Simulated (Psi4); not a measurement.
# TPSSh/def2-TZVPP (core potential) run of CsCl (SMILES [Cl][Cs])

What is the vertical ionisation energy of CsCl at TPSSh/def2-TZVPP (core potential)? 

The results are computed with Psi4 1.11.

**Experimental background.**

The equilibrium Cs–Cl distance is 2.9063 Å by microwave spectroscopy, a compiled value [2]; another compilation gives 2.91 Å [1], which is the same length to fewer decimals. Two compiled bond energies refer to the diatomic molecule: 435 kJ/mol [4], an older figure that later values slightly exceed, and 105 kcal/mol [5], which is about 4 kJ/mol higher. Separation into the ions Cs⁺ and Cl⁻ takes 4.870 eV, a compiled experimental De [3]. This is a different quantity from the energy needed to form neutral atoms, and it is larger by about 0.3 eV, because ionizing caesium costs more than chlorine returns on taking up the electron. The equilibrium distance and De both refer to the potential minimum and can be set directly beside a static calculation, whereas a dissociation energy counted from the vibrational ground state is smaller by the zero-point energy, roughly 0.01 eV.

The compiled electric dipole moments are 10.36 D [1], 10.42 D [7] and 10.5 D [6]. The last is an old value, slightly above the modern one of about 10.4 D. For the quadrupole coupling of the ³⁵Cl nucleus, a magnitude of 3 MHz is compiled [8]; this is a rough, old figure, and later measurements give a smaller coupling, so it indicates only that the coupling is weak and is no test of a calculated field gradient.

Sources

[1] a printed reference work, on dipole moments and bond data of small molecules
[2] a printed reference work, on bond lengths and angles of gas-phase inorganic molecules
[3] a printed reference work, on ionic bond model for alkali halide molecules
[4] a printed reference work, on melting points, boiling points and bond dissociation energies
[5] a printed reference work, on polar covalence and bond energies of gaseous halides
[6] a printed reference work, on ionic character and dipole moments of diatomics
[7] a printed reference work, on bond lengths and dipole moments of small molecules
[8] a printed reference work, on nuclear quadrupole coupling in diatomic halides

The runs below aren't set against these values.

## 1. The structure to begin with

The species is CsCl (2 atoms), meant as a singlet with charge 0. SMILES: `[Cl][Cs]`. The bond length is the measured one.

Bond lengths: Cl1–Cs2 2.906 Å.

## 2. Energy and gradient at TPSSh/def2-TZVPP (core potential)

Contents of job.dat:

```
memory 1600 MB

molecule system {
  0 1
  Cl     0.000000     0.000000     0.000000
  Cs     0.000000     0.000000     2.906272
  units angstrom
  symmetry c1
}

set puream true
set e_convergence 1e-09
set d_convergence 1e-08
set scf_type pk
set dft_radial_points 99
set dft_spherical_points 590

energy_value = gradient('tpssh/def2-TZVPP')
print_variables()
```

On the command line:

```
$ psi4 -n 1 job.dat job.out
```

job.out:

```text
[...]
    !!!  WARNING: ECP capability is in beta. Please check occupations closely.  !!!
[...]
  Running in c1 symmetry.
[...]
  Nuclear repulsion =   27.858408721726676
[...]
  Multiplicity = 1
[...]
  Nalpha       = 13
  Nbeta        = 13
[...]
    Number of basis functions: 78
[...]
   @RKS iter   1:  -480.36463621093077   -4.85899e-01   6.07181e-03 DIIS/ADIIS
[...]
   @RKS iter  10:  -480.47137804716078   -3.67208e-11   4.59372e-09 DIIS
[...]
    Orbital Energies [Eh]
    ---------------------
    Doubly Occupied:
       1A   -101.231304     2A     -9.233337     3A     -6.975227
       4A     -6.975112     5A     -6.975112     6A     -1.032407
       7A     -0.648893     8A     -0.519713     9A     -0.519713
      10A     -0.508043    11A     -0.197693    12A     -0.194983
      13A     -0.194983
[...]
  @RKS Final Energy:  -480.47137804716078
   => Energetics <=
    Nuclear Repulsion Energy =             27.8584087217266756
    One-Electron Energy =                -726.8305405732903637
    Two-Electron Energy =                 247.0061532274355898
    DFT Exchange-Correlation Energy =     -28.5053994230326744
    Empirical Dispersion Energy =           0.0000000000000000
    VV10 Nonlocal Energy =                  0.0000000000000000
    Total Energy =                       -480.4713780471608402
[...]
 Multipole Moments:
 ------------------------------------------------------------------------------------
     Multipole            Electronic (a.u.)      Nuclear  (a.u.)        Total (a.u.)
 ------------------------------------------------------------------------------------
 L = 1.  Multiply by 2.5417464519 to convert [e a0] to [Debye]
 Dipole X            :         -0.0000001            0.0000000           -0.0000001
 Dipole Y            :          0.0000000            0.0000000            0.0000000
 Dipole Z            :         67.5894422          -63.6205596            3.9688826
 Magnitude           :                                                    3.9688826
[...]
  -Total Gradient:
     Atom            X                  Y                   Z
    ------   -----------------  -----------------  -----------------
       1        0.000000000740    -0.000000000000     0.001698170828
       2       -0.000000000738     0.000000000001    -0.001651986713
[...]
```

Wall time 7.8 s (1 thread of Intel Xeon 6975P-C (Granite Rapids), shared host); peak memory 0.78 GiB.

## 3. The doublet cation: the energy at UTPSSh/def2-TZVPP (core potential)

Contents of clcs.xyz:

```xyz
2
ClCs
Cl     0.000000     0.000000     0.000000
Cs     0.000000     0.000000     2.906272
```

Contents of calc.py:

```python
import psi4

psi4.set_memory(1600000000)
psi4.set_num_threads(1)
psi4.set_output_file('psi4.out', False)

with open('clcs.xyz') as f:
    atoms = ''.join(f.readlines()[2:])
m = psi4.geometry('1 2\n' + atoms + 'symmetry c1\nno_reorient\nno_com')

psi4.set_options({
    'reference': 'uks',
    'puream': True,
    'e_convergence': 1e-09,
    'd_convergence': 1e-08,
    'scf_type': 'pk',
    'dft_radial_points': 99,
    'dft_spherical_points': 590,
    'maxiter': 100,
})

energy_value, wavefunction = psi4.energy('tpssh/def2-TZVPP', return_wfn=True)
psi4.oeprop(wavefunction, 'DIPOLE', 'MAYER_INDICES', 'MULLIKEN_CHARGES')
print(f'tpssh/def2-TZVPP energy: {energy_value:.10f} Eh')
for k, v in sorted(psi4.core.scalar_variables().items()):
    print(f'{k:45s} {v:18.10f}')
```

On the command line:

```
$ python calc.py
```

psi4.out:

```text
[...]
    !!!  WARNING: ECP capability is in beta. Please check occupations closely.  !!!
[...]
  Running in c1 symmetry.
[...]
  Nuclear repulsion =   27.858408721726665
[...]
  Multiplicity = 2
[...]
  Nalpha       = 13
  Nbeta        = 12
[...]
    Number of basis functions: 78
[...]
   @UKS iter   1:  -480.13787983941256   -2.59109e-01   3.16750e-03 DIIS/ADIIS
[...]
   @UKS iter  10:  -480.15682584929533   -3.06954e-12   7.41906e-09 DIIS
[...]
   @S^2 Observed:                7.541671409E-01
[...]
    Orbital Energies [Eh]
    ---------------------
    Alpha Occupied:
       1A   -101.606056     2A     -9.605314     3A     -7.364348
       4A     -7.341270     5A     -7.341082     6A     -1.216023
       7A     -1.011722     8A     -0.705333     9A     -0.699679
      10A     -0.698430    11A     -0.577917    12A     -0.519266
      13A     -0.515123
    Alpha Virtual:
      14A     -0.180684    15A     -0.132152    16A     -0.131198
      17A     -0.131193    18A     -0.127392    19A     -0.116844
      20A     -0.107849    21A     -0.106017    22A     -0.102323
      23A     -0.059359    24A     -0.050999    25A     -0.049193
[...]
  @UKS Final Energy:  -480.15682584929533
   => Energetics <=
    Nuclear Repulsion Energy =             27.8584087217266649
    One-Electron Energy =                -719.0769810268758420
    Two-Electron Energy =                 239.3247430431225666
    DFT Exchange-Correlation Energy =     -28.2629965872686633
    Empirical Dispersion Energy =           0.0000000000000000
    VV10 Nonlocal Energy =                  0.0000000000000000
    Total Energy =                       -480.1568258492953305
[...]
 Multipole Moments:
 ------------------------------------------------------------------------------------
     Multipole            Electronic (a.u.)      Nuclear  (a.u.)        Total (a.u.)
 ------------------------------------------------------------------------------------
 L = 1.  Multiply by 2.5417464519 to convert [e a0] to [Debye]
 Dipole X            :          0.0000156            0.0000000            0.0000156
 Dipole Y            :         -0.0000003            0.0000000           -0.0000003
 Dipole Z            :        -44.4486897           49.4285231            4.9798335
 Magnitude           :                                                    4.9798335
[...]
  Mulliken Charges: (a.u.)
   Center  Symbol    Alpha    Beta     Spin     Total
       1    CL     8.97399  7.97401  0.99998  0.05200
       2    CS     4.02601  4.02599  0.00002  0.94800
   Total alpha = 13.00000, Total beta = 12.00000, Total charge =  1.00000
  Mayer Bond Indices:
  Total Bond Index:
  Irrep: 1 Size: 2 x 2
                 1                   2
[...]
```

Standard output:

```text
tpssh/def2-TZVPP energy: -480.1568258493 Eh
CURRENT ENERGY                                   -480.1568258493
CURRENT REFERENCE ENERGY                         -480.1568258493
DD SOLVATION ENERGY                                 0.0000000000
DFT FUNCTIONAL TOTAL ENERGY                      -480.1568258493
DFT TOTAL ENERGY                                 -480.1568258493
DFT VV10 ENERGY                                     0.0000000000
DFT XC ENERGY                                     -28.2629965873
GRID ELECTRONS ALPHA                               13.0000002891
GRID ELECTRONS BETA                                12.0000004273
GRID ELECTRONS TOTAL                               25.0000007164
NUCLEAR REPULSION ENERGY                           27.8584087217
ONE-ELECTRON ENERGY                              -719.0769810269
PCM POLARIZATION ENERGY                             0.0000000000
PE ENERGY                                           0.0000000000
SCF ITERATION ENERGY                             -480.1568258493
SCF ITERATIONS                                     10.0000000000
SCF TOTAL ENERGY                                 -480.1568258493
TWO-ELECTRON ENERGY                               239.3247430431
XC GRID RADIAL POINTS                              99.0000000000
XC GRID SPHERICAL POINTS                          590.0000000000
XC GRID TOTAL POINTS                           111399.0000000000
```

Run time: 8.1 s. Hardware: 1 thread of Intel Xeon 6975P-C (Granite Rapids), shared host; peak memory 0.78 GiB.

## 4. Summary of results

Level: TPSSh/def2-TZVPP (core potential).

| quantity | value |
| --- | --- |
| singlet CsCl: total energy | -480.47138 Eh |
| singlet CsCl: dipole moment | 10.09 D |
| singlet CsCl: HOMO energy | -5.31 eV |
| singlet CsCl: LUMO energy | -1.27 eV |
| singlet CsCl: HOMO–LUMO gap | 4.04 eV |
| singlet CsCl: largest force on an atom | 0.087 eV/Å |
| doublet cation: total energy | -480.15683 Eh |
| doublet cation: HOMO energy (highest over α and β) | -13.64 eV |
| doublet cation: LUMO energy (lowest over α and β) | -11.88 eV |
| doublet cation: ⟨S²⟩ | 0.754 |
| vertical ionisation energy (to the doublet cation) | 8.559 eV |

**Reading.** The vertical ionisation energy comes to 8.56 eV (826 kJ/mol). The negative HOMO energy of the first species, 5.31 eV, lies 3.25 eV below that difference.
